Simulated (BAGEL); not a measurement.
# singlet [FI]2+: a chain of runs

We compute the energy (singlet [FI]2+, HF/jorge-DZP-DKH), then a single-point energy (doublet FI+, CASSCF(3,3)/jorge-DZP-DKH) of FI and its partners. 

The results are computed with BAGEL 1.2.2.

**What is known from experiment.**

Q: How long is the bond?
A: Microwave spectroscopy gives an equilibrium distance rₑ of 1.9097813 ± 0.0000038 Å, a compiled value [4] that compares directly with the minimum of a calculated potential curve. An older compiled length, 1.906 Å [5], is about 0.004 Å shorter and is best set aside.

Q: How strong is the bond?
A: Reference works give a dissociation energy of 66.2 kcal/mol [6] and an experimental bond energy of 67.0 kcal/mol [7]. The calculated well depth should lie higher than a dissociation energy from the ground vibrational level by the zero-point energy, roughly 0.9 kcal/mol. Leaving out spin-orbit coupling raises the calculated bond energy by a further 7 kcal/mol or so, mainly because the free iodine atom is then not stabilised.

Q: What is the enthalpy of formation?
A: For the gas formed from the elements, compiled values are −94.8 ± 3.8 kJ/mol at 298 K [2] and a standard value of −22.86 kcal/mol [1]; these agree within the stated uncertainty. At 0 K they are −92.9 ± 3.8 kJ/mol [2] and −22.192 ± 0.9 kcal/mol [3], which are nearly identical once converted.

Q: How much energy removes an electron?
A: The compiled first ionization energy is 10.62 eV, from experimental work of 1984 [2]. Spin-orbit splitting of the cation's ²Π ground state lowers the first threshold by roughly 0.3 eV relative to a calculation without it.

Sources

[1] a printed reference work, on standard formation enthalpies of inorganic substances
[2] a printed reference work, on gas-phase ionization energies and ion formation enthalpies
[3] a printed reference work, on enthalpies of formation of small gas molecules
[4] a printed reference work, on nuclear moments and diatomic microwave bond lengths
[5] a printed reference work, on bond force constants and lengths of diatomic molecules
[6] a printed reference work, on thermodynamic properties of gaseous interhalogen compounds
[7] a printed reference work, on polar covalence and bond energies of gaseous halides

The runs below aren't set against these values.

**1. The structure to begin with**

[FI]2+ has 2 atoms, charge +2, and is taken as a singlet. SMILES of the parent species: `FI`. The bond length is the one measured for the parent species. That shape belongs to the parent species and isn't relaxed for this state.

Bond lengths: F1–I2 1.910 Å.

**2. The energy at HF/jorge-DZP-DKH (density fitting with AutoAux) (run 1)**

Contents of job.json:

```json
{ "bagel" : [

{
  "title" : "molecule",
  "basis" : "jorge-dzp-dkh.json",
  "df_basis" : "jorge-dzp-dkh-autoaux.json",
  "angstrom" : true,
  "geometry" : [
    { "atom" : "F", "xyz" : [       0.000000,       0.000000,       0.000000 ] },
    { "atom" : "I", "xyz" : [       0.000000,       0.000000,       1.909759 ] }
  ]
},

{
  "title" : "hf",
  "charge" : 2
},

{
  "title" : "print",
  "file" : "orbitals.molden",
  "orbitals" : true
}

]}
```

The basis set jorge-DZP-DKH is read from a file made from the Basis Set Exchange's data (not shown).

Run with:

```sh
$ BAGEL_NUM_THREADS=1 BAGEL job.json > job.out
```

Log:

```text
* using 1 threads per process

  ===============================================================
  ===============================================================

  *** Geometry ***

  { "atom" : "F", "xyz" : [      0.000000,      0.000000,      0.000000 ] },
  { "atom" : "I", "xyz" : [      0.000000,      0.000000,      3.608921 ] },

  Number of auxiliary basis functions:      594

  Since a DF basis is specified, we compute 2- and 3-index integrals:
    o Being stored without compression. Storage requirement is 0.019 GB

  Number of basis functions:       63
  Number of electrons      :       62

    * METHOD: MOLECULE                             0.22

  *** RHF ***

  === Nuclear Repulsion ===
   132.1724518589

      * DIIS with orbital gradients will be used.

  === RHF iteration (jorge-dzp-dkh.json) ===
      0      -6939.41299458          0.02049245           0.07
      1      -6939.27935275          0.03292956           0.06
      2      -6939.64354807          0.00219499           0.07
      3      -6939.64661810          0.00111478           0.07
      4      -6939.64776382          0.00060739           0.06
      5      -6939.64859168          0.00035435           0.06
      6      -6939.64897389          0.00010166           0.07
      7      -6939.64898714          0.00005151           0.06
      8      -6939.64898834          0.00000617           0.07
      9      -6939.64898837          0.00000098           0.07
     10      -6939.64898837          0.00000036           0.07
     11      -6939.64898837          0.00000010           0.07
     12      -6939.64898837          0.00000002           0.07
     13      -6939.64898837          0.00000001           0.07
    * SCF iteration converged.

    * Permanent dipole moment:
           (   -0.000000,    -0.000000,    -1.165736) a.u.

    * METHOD: HF                                   1.29

    * METHOD: PRINT                                0.00

  ===============================================================
```

Wall time 1.9 s (1 thread of Intel Xeon 6975P-C (Granite Rapids), shared host); peak memory 0.14 GiB.

**3. Doublet FI+: a single-point energy at CASSCF(3,3)/jorge-DZP-DKH (density fitting with AutoAux, 2 states averaged) (run 2)**

Contents of calc.json:

```json
{ "bagel": [

{
  "title": "molecule",
  "basis": "jorge-dzp-dkh.json",
  "df_basis": "jorge-dzp-dkh-autoaux.json",
  "angstrom": true,
  "geometry": [
    { "atom": "F", "xyz": [    0.000000,    0.000000,    0.000000 ] },
    { "atom": "I", "xyz": [    0.000000,    0.000000,    1.909759 ] }
  ]
},
{
  "title": "hf",
  "charge": 2
},
{
  "title": "casscf",
  "nstate": 2,
  "nact": 3,
  "nclosed": 29,
  "charge": 1,
  "nspin": 1,
  "active": [25, 31, 32],
  "maxiter": 200,
  "natocc": true
},
{
  "title": "print",
  "file": "orbitals.molden",
  "orbitals": true
}

]}
```

The basis set jorge-DZP-DKH is read from a file made from the Basis Set Exchange's data (not shown).

Run with:

```sh
$ BAGEL_NUM_THREADS=1 BAGEL calc.json > calc.out
```

Log:

```text
* using 1 threads per process

  ===============================================================
  ===============================================================

  *** Geometry ***

  { "atom" : "F", "xyz" : [      0.000000,      0.000000,      0.000000 ] },
  { "atom" : "I", "xyz" : [      0.000000,      0.000000,      3.608921 ] },

  Number of auxiliary basis functions:      594

  Since a DF basis is specified, we compute 2- and 3-index integrals:
    o Being stored without compression. Storage requirement is 0.019 GB

  Number of basis functions:       63
  Number of electrons      :       62

    * METHOD: MOLECULE                             0.20

  *** RHF ***

  === Nuclear Repulsion ===
   132.1724518589

      * DIIS with orbital gradients will be used.

  === RHF iteration (jorge-dzp-dkh.json) ===
      0      -6939.41299458          0.02049245           0.08
      1      -6939.27935275          0.03292956           0.07
      2      -6939.64354807          0.00219499           0.07
      3      -6939.64661810          0.00111478           0.06
      4      -6939.64776382          0.00060739           0.06
      5      -6939.64859168          0.00035435           0.06
      6      -6939.64897389          0.00010166           0.06
      7      -6939.64898714          0.00005151           0.06
      8      -6939.64898834          0.00000617           0.06
      9      -6939.64898837          0.00000098           0.06
     10      -6939.64898837          0.00000036           0.06
     11      -6939.64898837          0.00000010           0.07
     12      -6939.64898837          0.00000002           0.06
     13      -6939.64898837          0.00000001           0.06
    * SCF iteration converged.

    * Permanent dipole moment:
           (   -0.000000,    -0.000000,    -1.165736) a.u.

    * METHOD: HF                                   1.28

  ---------------------------
      CASSCF calculation
  ---------------------------

    ==== Active orbitals : =====
         Orbital 25
         Orbital 31
         Orbital 32
    ============================

    * nstate   :      2
    * nclosed  :     29
    * nact     :      3
    * nvirt    :     31
  === CASSCF iteration (jorge-dzp-dkh.json) ===

    * Using the second-order algorithm

      0  0     -6940.38925217     1.38e-02      0.02
      0  1     -6940.22264757     0.00e+00      0.02

      1  0     -6940.39973211     4.48e-04      0.37
      1  1     -6940.24357734     0.00e+00      0.37

      2  0     -6940.41683322     2.59e-03      0.31
      2  1     -6940.24802992     0.00e+00      0.31

      3  0     -6940.42677334     3.88e-03      0.30
      3  1     -6940.25343052     0.00e+00      0.30

      4  0     -6940.43069690     4.03e-03      0.30
      4  1     -6940.25698249     0.00e+00      0.30

      5  0     -6940.43318740     3.69e-03      0.28
      5  1     -6940.26021228     0.00e+00      0.28

      6  0     -6940.43463835     2.67e-03      0.31
      6  1     -6940.26285438     0.00e+00      0.31

      7  0     -6940.43529458     1.52e-03      0.33
      7  1     -6940.26429239     0.00e+00      0.33

      8  0     -6940.43554959     7.40e-04      0.29
      8  1     -6940.26476739     0.00e+00      0.29

      9  0     -6940.43566862     3.37e-04      0.32
      9  1     -6940.26484600     0.00e+00      0.32

     10  0     -6940.43573992     1.51e-04      0.32
     10  1     -6940.26482285     0.00e+00      0.32

     11  0     -6940.43578354     6.92e-05      0.33
     11  1     -6940.26479068     0.00e+00      0.33

     12  0     -6940.43580857     3.23e-05      0.31
     12  1     -6940.26476838     0.00e+00      0.31

     13  0     -6940.43582212     1.54e-05      0.30
     13  1     -6940.26475548     0.00e+00      0.30

     14  0     -6940.43582918     7.40e-06      0.32
     14  1     -6940.26474858     0.00e+00      0.32

     15  0     -6940.43583276     3.59e-06      0.30
     15  1     -6940.26474504     0.00e+00      0.30

     16  0     -6940.43583455     1.75e-06      0.32
     16  1     -6940.26474325     0.00e+00      0.32

     17  0     -6940.43583544     8.54e-07      0.30
     17  1     -6940.26474237     0.00e+00      0.30

     18  0     -6940.43583588     4.18e-07      0.32
     18  1     -6940.26474193     0.00e+00      0.32

     19  0     -6940.43583609     2.05e-07      0.30
     19  1     -6940.26474171     0.00e+00      0.30

     20  0     -6940.43583620     1.00e-07      0.31
     20  1     -6940.26474161     0.00e+00      0.31

     21  0     -6940.43583625     4.91e-08      0.29
     21  1     -6940.26474155     0.00e+00      0.29

     22  0     -6940.43583628     2.41e-08      0.33
     22  1     -6940.26474153     0.00e+00      0.33

     23  0     -6940.43583629     1.18e-08      0.31
     23  1     -6940.26474152     0.00e+00      0.31

     24  0     -6940.43583630     5.79e-09      0.25
     24  1     -6940.26474151     0.00e+00      0.25

    * Second-order optimization converged. *

     guess   0:   closed 1..                  open .1.
     guess   1:   closed .1.                  open 1..

  === FCI iteration ===

      0  0     -6940.38494004     6.13e-02      0.00
      0  1     -6940.20683167     5.63e-02      0.00

      1  0     -6940.43275508     1.61e-02      0.00
      1  1     -6940.26012098     5.87e-03      0.00

      2  0     -6940.43581032     8.80e-04      0.00
      2  1     -6940.26393698     6.23e-03      0.00

      3  0 *   -6940.43583630     2.39e-15      0.00
      3  1 *   -6940.26474151     2.14e-15      0.00

     * ci vector, state   0, <S^2> = 0.7500
       2a.    -0.9609322060
       .a2    -0.2110955392
       baa    -0.1425942994
       aab     0.0991204083

     * ci vector, state   1, <S^2> = 0.7500
       a2.    -0.8906319539
       2.a    -0.3183682927
       .2a     0.2686689422
       a.2     0.1823001712

    * METHOD: CASSCF                               7.61

    * METHOD: PRINT                                0.00

  ===============================================================
```

Wall time 9.6 s (1 thread of Intel Xeon 6975P-C (Granite Rapids), shared host); peak memory 0.14 GiB.

**4. Results**

```
                                                      quantity           value
                         run 1, HF/jorge-DZP-DKH: total energy  -6939.64899 Eh
                          run 1, HF/jorge-DZP-DKH: HOMO energy       -27.83 eV
                          run 1, HF/jorge-DZP-DKH: LUMO energy       -20.10 eV
                        run 1, HF/jorge-DZP-DKH: HOMO–LUMO gap         7.73 eV
                  doublet FI+: energy of the lowest of 2 roots  -6940.43584 Eh
doublet FI+: lowest excitation energy within this active space         4.66 eV
```

In words: The basis (run 1, HF/jorge-DZP-DKH) was made for a relativistic Hamiltonian, but the run is non-relativistic. The basis (doublet FI+) was made for a relativistic Hamiltonian, but the run is non-relativistic.
